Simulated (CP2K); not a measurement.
**PBE/TZV2P-MOLOPT-PBE-GTH (core potential) run of C2H2O2 (glyoxal)**

What is the energy change on altering one bond length of C2H2O2 (glyoxal) at PBE/TZV2P-MOLOPT-PBE-GTH (core potential)? 

Program for the calculation: CP2K 2026.2.

1 further run of the same task is left out (it didn't finish).

**Experimental background.**

The structural and thermochemical values given here for gaseous glyoxal are compiled in reference works.

Electron diffraction combined with ultraviolet spectroscopic data gives $r_g$ bond lengths of $1.526 \pm 0.003$ Å for C–C, $1.212 \pm 0.002$ Å for C=O and $1.132 \pm 0.008$ Å for C–H [1]. The accompanying angles are $121.2 \pm 0.2^\circ$ for C–C=O and $112.2 \pm 1.7^\circ$ for H–C–C [1].

Ultraviolet spectroscopy gives a C–H length $r_0$ of $1.109 \pm 0.008$ Å in the ground state $X\,^1A_g$ and $1.115 \pm 0.01$ Å in the excited state $A\,^1A_u$ [1]. The two states thus agree within their uncertainties. The ground-state $r_0$ is 0.023 Å shorter than $r_g$, and the different definitions probably account for much of this: $r_g$ is a thermal average of the internuclear distance, whereas $r_0$ is an effective length derived from ground-state rotational constants. Anharmonic stretching makes the C–H $r_g$ longer than the equilibrium distance by roughly 0.02 Å.

The standard enthalpy of formation of the gas from the elements is $-212$ kJ/mol [2]. A comparison with electronic energies requires thermal terms and the zero-point energy, which is roughly 90 kJ/mol for the molecule and is partly offset by that of the elements.

Sources

[1] a printed reference work, on structures of free polyatomic molecules
[2] a printed reference work, on standard thermodynamic properties of inorganic and organic substances

This is context; the session makes no direct comparison.

**1. The system as given**

C2H2O2 has 6 atoms, charge 0, and is taken as a singlet. SMILES: `O=CC=O`. The shape is that of a PBE0-D4/def2-TZVP optimisation. This is one conformer, not always the lowest.

Bond lengths: O1–C2 1.197 Å, C2–C3 1.519 Å, C3–O4 1.197 Å, C2–H5 1.108 Å, C3–H6 1.108 Å. Angles: O1–C2–C3 121.5°, C2–C3–O4 121.5°, O1–C2–H5 123.7°, C3–C2–H5 114.8°, C2–C3–H6 114.8°, O4–C3–H6 123.7°.

**2. The energy at PBE/TZV2P-MOLOPT-PBE-GTH (core potential)**

Contents of qs.inp:

```
&FORCE_EVAL
  METHOD QUICKSTEP
  &DFT
    BASIS_SET_FILE_NAME BASIS_MOLOPT_UZH
    POTENTIAL_FILE_NAME POTENTIAL_UZH
    &QS
      METHOD GPW
      EPS_DEFAULT 1.0E-10
    &END QS
    # real-space grids
    &MGRID
      CUTOFF 400
      REL_CUTOFF 50
      NGRIDS 4
    &END MGRID
    &POISSON
      PERIODIC NONE
      POISSON_SOLVER WAVELET
    &END POISSON
    &SCF
      SCF_GUESS ATOMIC
      EPS_SCF 1.0E-06
      MAX_SCF 80
      ADDED_MOS 3
      &DIAGONALIZATION
        ALGORITHM STANDARD
      &END DIAGONALIZATION
      &MIXING
        METHOD PULAY_MIXING
        ALPHA 0.2
        NBUFFER 4
      &END MIXING
    &END SCF
    &XC
      &XC_FUNCTIONAL PBE
      &END XC_FUNCTIONAL
    &END XC
    &PRINT
      &MOMENTS
        PERIODIC F
        REFERENCE COM
        MAX_MOMENT 1
      &END MOMENTS
      &MO ON
        ENERGIES T
        OCCUPATION_NUMBERS T
        NDIGITS 6
        &EACH
          QS_SCF 0
        &END EACH
        ADD_LAST NUMERIC
      &END MO
      &HIRSHFELD OFF
      &END HIRSHFELD
    &END PRINT
  &END DFT
  &SUBSYS
    # vacuum box
    &CELL
      ABC 12.8 12.8 12.8
      PERIODIC NONE
    &END CELL
    &COORD
      O      1.138970    -0.294510    -1.255700
      C      0.523200     0.330160    -0.440590
      C     -0.523400    -0.330110     0.440390
      O     -1.136970     0.293940     1.257630
      H      0.661710     1.415330    -0.264310
      H     -0.663500    -1.414820     0.262570
    &END COORD
    &TOPOLOGY
      &CENTER_COORDINATES
      &END CENTER_COORDINATES
    &END TOPOLOGY
    &KIND O
      BASIS_SET TZV2P-MOLOPT-PBE-GTH-q6
      POTENTIAL GTH-PBE-q6
    &END KIND
    &KIND C
      BASIS_SET TZV2P-MOLOPT-PBE-GTH-q4
      POTENTIAL GTH-PBE-q4
    &END KIND
    &KIND H
      BASIS_SET TZV2P-MOLOPT-PBE-GTH-q1
      POTENTIAL GTH-PBE-q1
    &END KIND
  &END SUBSYS
&END FORCE_EVAL

&GLOBAL
  PROJECT qs
  RUN_TYPE ENERGY
  PRINT_LEVEL MEDIUM
&END GLOBAL
```

On the command line:

```console
$ OMP_NUM_THREADS=1 cp2k.psmp -i qs.inp > qs.out 2>&1
```

Standard output:

```text
CP2K| version string:                                       CP2K version 2026.2
[...]
 GLOBAL| Method name                                                        CP2K
[...]
 GLOBAL| Run type                                                         ENERGY
[...]
 DFT| Spin restricted Kohn-Sham (RKS) calculation                            RKS
 DFT| Multiplicity                                                             1
[...]
 DFT| Charge                                                                   0
[...]
 FUNCTIONAL| PBE:
 QS| Method:                                                                 GPW
[...]
 QS| Density cutoff [a.u.]:                                                200.0
[...]
 QS| Relative density cutoff [a.u.]:                                        25.0
[...]
                             - Atoms:                                          6
[...]
                             - Spherical basis functions:                    144
[...]
 Number of electrons:                                                         22
[...]
     1 NoMix/Diag. 0.20E+00    3.2     0.77027199       -44.3005795116 -4.43E+01
[...]
    26 Pulay/Diag. 0.20E+00    3.1     0.00000096       -44.5609861891 -1.24E-05
  *** SCF run converged in    26 steps ***
[...]
  Overlap energy of the core charge distribution:               0.00000167909692
  Self energy of the core charge distribution:               -112.55937481147060
  Core Hamiltonian energy:                                     32.96608431122203
  Hartree energy:                                              46.14838454274588
  Exchange-correlation energy:                                -11.11608191065647
  Total energy:                                               -44.56098618906223
[...]
                     Mulliken Population Analysis
 #  Atom  Element  Kind  Atomic population                           Net charge
       1     O        1          6.548395                             -0.548395
       2     C        2          3.420688                              0.579312
       3     C        2          3.420686                              0.579314
       4     O        1          6.548397                             -0.548397
       5     H        3          1.030918                             -0.030918
       6     H        3          1.030917                             -0.030917
 # Total charge                             22.000000                 -0.000000
[...]
  Dipole moment [Debye]
    X= -0.3840433E-02 Y=  0.1073814E-02 Z= -0.3717750E-02  Total=      0.0054519
 ENERGY| Total FORCE_EVAL ( QS ) energy [hartree]            -44.560986189062234
[...]
```

It took 84 s on 1 thread of Arm Neoverse V2, shared host; peak memory 2 GiB.

**3. The distorted shape at the same level**

Contents of mol.inp:

```
&GLOBAL
    PROJECT mol
    RUN_TYPE ENERGY
    PRINT_LEVEL MEDIUM
&END GLOBAL
&FORCE_EVAL
    METHOD QUICKSTEP
    &DFT
        BASIS_SET_FILE_NAME BASIS_MOLOPT_UZH
        POTENTIAL_FILE_NAME POTENTIAL_UZH
        &QS
            METHOD GPW
            EPS_DEFAULT 1.0E-10
        &END QS
        # real-space grids
        &MGRID
            CUTOFF 400
            REL_CUTOFF 50
            NGRIDS 4
        &END MGRID
        &POISSON
            PERIODIC NONE
            POISSON_SOLVER WAVELET
        &END POISSON
        # SCF settings
        &SCF
            SCF_GUESS ATOMIC
            EPS_SCF 1.0E-06
            MAX_SCF 40
            &OT
                MINIMIZER CG
                PRECONDITIONER FULL_SINGLE_INVERSE
            &END OT
            &OUTER_SCF
                EPS_SCF 1.0E-06
                MAX_SCF 10
            &END OUTER_SCF
        &END SCF
        # functional
        &XC
            &XC_FUNCTIONAL PBE
            &END XC_FUNCTIONAL
        &END XC
        # extra output
        &PRINT
            &MOMENTS
                PERIODIC F
                REFERENCE COM
                MAX_MOMENT 1
            &END MOMENTS
            &MO_CUBES
                NLUMO 3
                NHOMO -1
                WRITE_CUBE F
            &END MO_CUBES
            &HIRSHFELD OFF
            &END HIRSHFELD
        &END PRINT
    &END DFT
    # atoms, cell and kinds
    &SUBSYS
        &CELL
            ABC 14.1 14.1 14.1
            PERIODIC NONE
        &END CELL
        &COORD
            UNIT bohr
            O      1.8382443    -3.0173748    -2.7726780
            C      0.6746077    -1.8369196    -1.2323433
            C     -1.3031797    -3.0846491     0.4324676
            O     -2.4626590    -1.9053655     1.9768274
            H      1.2504507     2.6745861    -0.4994735
            H     -1.5679303    -5.1344539     0.0964365
        &END COORD
        &TOPOLOGY
            &CENTER_COORDINATES
            &END CENTER_COORDINATES
        &END TOPOLOGY
        &KIND O
            BASIS_SET TZV2P-MOLOPT-PBE-GTH-q6
            POTENTIAL GTH-PBE-q6
        &END KIND
        &KIND C
            BASIS_SET TZV2P-MOLOPT-PBE-GTH-q4
            POTENTIAL GTH-PBE-q4
        &END KIND
        &KIND H
            BASIS_SET TZV2P-MOLOPT-PBE-GTH-q1
            POTENTIAL GTH-PBE-q1
        &END KIND
    &END SUBSYS
&END FORCE_EVAL
```

On the command line:

```console
$ OMP_NUM_THREADS=1 cp2k.psmp -i mol.inp -o mol.out
```

Standard output:

```text
CP2K| version string:                                       CP2K version 2026.2
[...]
 GLOBAL| Method name                                                        CP2K
[...]
 GLOBAL| Run type                                                         ENERGY
[...]
 DFT| Spin restricted Kohn-Sham (RKS) calculation                            RKS
 DFT| Multiplicity                                                             1
[...]
 DFT| Charge                                                                   0
[...]
 FUNCTIONAL| PBE:
 QS| Method:                                                                 GPW
[...]
 QS| Density cutoff [a.u.]:                                                200.0
[...]
 QS| Relative density cutoff [a.u.]:                                        25.0
[...]
                             - Atoms:                                          6
[...]
                             - Spherical basis functions:                    144
[...]
 Number of electrons:                                                         22
[...]
     1 OT CG       0.80E-01    4.8     0.13020154       -41.3278856551 -4.13E+01
[...]
    20 OT CG       0.74E-01    4.1     0.00000051       -44.4231839272 -6.22E-11
  *** SCF run converged in    20 steps ***
[...]
  Overlap energy of the core charge distribution:               0.00000148214272
  Self energy of the core charge distribution:               -112.55937481147060
  Core Hamiltonian energy:                                     32.50403591824949
  Hartree energy:                                              46.53355739574850
  Exchange-correlation energy:                                -10.90140391184361
  Total energy:                                               -44.42318392717350
[...]
                     Mulliken Population Analysis
 #  Atom  Element  Kind  Atomic population                           Net charge
       1     O        1          6.493438                             -0.493438
       2     C        2          3.458099                              0.541901
       3     C        2          3.484861                              0.515139
       4     O        1          6.476336                             -0.476336
       5     H        3          1.074998                             -0.074998
       6     H        3          1.012268                             -0.012268
 # Total charge                             22.000000                  0.000000
[...]
  Dipole moment [Debye]
    X= -0.5456878E+00 Y= -0.2425400E+01 Z= -0.1582389E+00  Total=      2.4910600
[...]
 HOMO - LUMO gap [eV] :    1.190929
 ENERGY| Total FORCE_EVAL ( QS ) energy [hartree]            -44.423183927173497
[...]
```

Wall time 6.7 min (1 thread of Arm Neoverse V2, shared host); peak memory 1.9 GiB.

**4. Outcome**

Level: PBE/TZV2P-MOLOPT-PBE-GTH (core potential).

| quantity | value |
| --- | --- |
| first shape: total energy | -44.56099 Eh |
| first shape: dipole moment | 0.01 D |
| first shape: HOMO energy | -6.25 eV |
| first shape: LUMO energy | -4.24 eV |
| first shape: HOMO–LUMO gap | 2.01 eV |
| distorted shape: total energy | -44.42318 Eh |
| distorted shape: dipole moment | 2.49 D |
| distorted shape: HOMO energy | -5.99 eV |
| distorted shape: LUMO energy | -4.80 eV |
| distorted shape: HOMO–LUMO gap | 1.19 eV |
| energy change with the C2–H5 bond stretched from 1.108 to 2.438 Å | 3.750 eV |

**Reading.** One bond (distorted shape) is far stretched, which a spin-restricted single reference describes badly; a broken-symmetry solution may lie lower. With the C2–H5 bond stretched from 1.108 to 2.438 Å the energy rises by 3.75 eV (86 kcal/mol). The first shape isn't relaxed at this level, so the change isn't measured from a minimum. A restricted reference can't describe the breaking bond well at this length.
